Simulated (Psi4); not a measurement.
**BP86/def2-SVP (core potential, sweep point 1) run of AgH (SMILES [AgH])**

What is the vertical ionisation energy of AgH at BP86/def2-SVP (core potential, sweep point 1)? 

Program for the calculation: Psi4 1.11.

**Experimental background.**

Molecular spectroscopy gives the constants of the ¹Σ⁺ ground state. A compiled set has an equilibrium bond length rₑ of 1.618 Å, a rotational constant Bₑ of 6.449 cm⁻¹ and a harmonic frequency ωₑ of 1760 cm⁻¹ [3]. The bond length and the rotational constant agree with each other for the ordinary hydrogen isotope and amount to a single test of the geometry. The frequency is the harmonic one, to be set beside a calculated harmonic value and not beside an anharmonic fundamental.

Ultraviolet spectroscopy is the basis of another compiled equilibrium distance, 1.617 Å [4]. A third reference work gives the bond length as 1.61 Å [1].

Spectroscopy also characterises the excited A ¹Σ⁺ state, for which the compiled constants are rₑ = 1.64 Å and ωₑ = 1663 cm⁻¹ [3]. Excitation thus lengthens the bond by about 0.02 Å and lowers the harmonic frequency by 97 cm⁻¹.

For the energy of the bond, the compiled dissociation energies are 53 ± 2 kcal/mol [1] and, from the ground state, 53.2 ± 1.5 kcal/mol [2]. They probably refer to dissociation from the lowest vibrational level. In that case the calculated depth of the potential well must be reduced by the zero-point energy, about 2.5 kcal/mol, before it is compared with them; this correction is larger than either stated uncertainty.

Sources

[1] a printed reference work, on relativistic effects in heavy metal hydrides and dimers
[2] a printed reference work, on bonding in diatomic transition metal molecules
[3] a printed reference work, on spectroscopic constants of diatomic molecules
[4] a printed reference work, on gas-phase structures of small inorganic molecules

The runs below aren't set against these values.

## 1. The molecule

AgH: 2 atoms, total charge 0, spin state singlet. SMILES: `[AgH]`. The bond length is the measured one.

Bond lengths: Ag1–H2 1.618 Å.

## 2. A single-point energy at BP86/def2-SVP (core potential, sweep point 1)

input.inp reads:

```
memory 1600 MB

molecule system {
  0 1
  Ag     0.00000000     0.00000000     0.00000000
  H      0.00000000     0.00000000     3.05776584
  units au
  symmetry c1
}

set basis def2-SVP
set puream true
set scf_type pk
set dft_radial_points 99
set dft_spherical_points 590

e, wfn = energy('bp86', return_wfn=True)
```

Started as:

```console
$ psi4 input.inp input.out -n 1
```

input.out:

```text
[...]
    !!!  WARNING: ECP capability is in beta. Please check occupations closely.  !!!
[...]
  Running in c1 symmetry.
[...]
  Nuclear repulsion =    6.213687049365428
[...]
  Multiplicity = 1
[...]
  Nalpha       = 10
  Nbeta        = 10
[...]
    Number of basis functions: 36
[...]
   @RKS iter   1:  -147.58167809774019   -2.58373e-01   8.23878e-03 ADIIS/DIIS
[...]
   @RKS iter   8:  -147.63860832012821   -1.79409e-09   1.46774e-07 DIIS
[...]
    Orbital Energies [Eh]
    ---------------------
    Doubly Occupied:
       1A     -3.592266     2A     -2.221938     3A     -2.210884
       4A     -2.210884     5A     -0.347994     6A     -0.293899
       7A     -0.293899     8A     -0.283628     9A     -0.283628
      10A     -0.220561
[...]
  @RKS Final Energy:  -147.63860832012821
   => Energetics <=
    Nuclear Repulsion Energy =              6.2136870493654284
    One-Electron Energy =                -273.5994814880065178
    Two-Electron Energy =                 134.2827473517589851
    DFT Exchange-Correlation Energy =     -14.5355612332461241
    Empirical Dispersion Energy =           0.0000000000000000
    VV10 Nonlocal Energy =                  0.0000000000000000
    Total Energy =                       -147.6386083201282133
[...]
 Multipole Moments:
 ------------------------------------------------------------------------------------
     Multipole            Electronic (a.u.)      Nuclear  (a.u.)        Total (a.u.)
 ------------------------------------------------------------------------------------
 L = 1.  Multiply by 2.5417464519 to convert [e a0] to [Debye]
 Dipole X            :         -0.0000003            0.0000000           -0.0000003
 Dipole Y            :         -0.0000072            0.0000000           -0.0000072
 Dipole Z            :         -3.4231833            2.4866214           -0.9365618
 Magnitude           :                                                    0.9365618
[...]
```

It took 4.2 s on 1 thread of Intel Xeon Platinum 8259CL at 2.50GHz (Skylake/Cascade Lake), shared host; peak memory 0.32 GiB.

## 3. The doublet cation

agh.dat reads:

```
memory 1600 MB

molecule {
  1 2
  Ag     0.00000000     0.00000000     0.00000000
  H      0.00000000     0.00000000     3.05776584
  units au
  symmetry c1
}

set globals {
  basis                def2-SVP
  reference            uks
  puream               true
  scf_type             pk
  dft_radial_points    99
  dft_spherical_points 590
  maxiter              150
}

energy_value, wavefunction = energy('bp86', return_wfn=True)
```

Started as:

```console
$ psi4 -n 1 agh.dat agh.out
```

agh.out:

```text
[...]
    !!!  WARNING: ECP capability is in beta. Please check occupations closely.  !!!
[...]
  Running in c1 symmetry.
[...]
  Nuclear repulsion =    6.213687049365428
[...]
  Multiplicity = 2
[...]
  Nalpha       = 10
  Nbeta        = 9
[...]
    Number of basis functions: 36
[...]
   @UKS iter   1:  -147.12349429900215    1.99810e-01   1.44713e-02 ADIIS/DIIS
[...]
   @UKS iter   9:  -147.28345499654526   -5.60445e-09   1.08163e-07 DIIS
[...]
   @S^2 Observed:                7.543803399E-01
[...]
    Orbital Energies [Eh]
    ---------------------
    Alpha Occupied:
       1A     -3.919849     2A     -2.557111     3A     -2.535837
       4A     -2.535837     5A     -0.684482     6A     -0.616832
       7A     -0.616832     8A     -0.607183     9A     -0.607183
      10A     -0.534914
    Alpha Virtual:
      11A     -0.365718    12A     -0.238096    13A     -0.238096
      14A     -0.113565    15A     -0.100290    16A      0.037553
      17A      0.044556    18A      0.044556    19A      0.124201
      20A      0.124201    21A      0.149640    22A      0.149640
      23A      0.232651    24A      0.408611    25A      1.144740
[...]
  @UKS Final Energy:  -147.28345499654526
   => Energetics <=
    Nuclear Repulsion Energy =              6.2136870493654284
    One-Electron Energy =                -267.1596572184092793
    Two-Electron Energy =                 127.9625666573853096
    DFT Exchange-Correlation Energy =     -14.3000514848867297
    Empirical Dispersion Energy =           0.0000000000000000
    VV10 Nonlocal Energy =                  0.0000000000000000
    Total Energy =                       -147.2834549965452595
[...]
 Multipole Moments:
 ------------------------------------------------------------------------------------
     Multipole            Electronic (a.u.)      Nuclear  (a.u.)        Total (a.u.)
 ------------------------------------------------------------------------------------
 L = 1.  Multiply by 2.5417464519 to convert [e a0] to [Debye]
 Dipole X            :          0.0000000            0.0000000            0.0000000
 Dipole Y            :          0.0000002            0.0000000            0.0000002
 Dipole Z            :         -2.5166297            2.4866214           -0.0300083
 Magnitude           :                                                    0.0300083
[...]
```

Wall time 6 s (1 thread of Intel Xeon Platinum 8259CL at 2.50GHz (Skylake/Cascade Lake), shared host); peak memory 0.32 GiB.

## 4. Summary of results

Level: BP86/def2-SVP (core potential, sweep point 1).

| quantity | value |
| --- | --- |
| singlet AgH: total energy | -147.63861 Eh |
| singlet AgH: dipole moment | 2.38 D |
| singlet AgH: HOMO energy | -6.00 eV |
| singlet AgH: LUMO energy | -2.96 eV |
| singlet AgH: HOMO–LUMO gap | 3.04 eV |
| doublet cation: total energy | -147.28345 Eh |
| doublet cation: HOMO energy (highest over α and β) | -14.56 eV |
| doublet cation: LUMO energy (lowest over α and β) | -13.36 eV |
| doublet cation: ⟨S²⟩ | 0.754 |
| vertical ionisation energy (to the doublet cation) | 9.664 eV |

**Reading.** The vertical ionisation energy comes to 9.66 eV (223 kcal/mol). −ε(HOMO) before ionisation, 6.00 eV, is 3.66 eV below this ionisation energy.
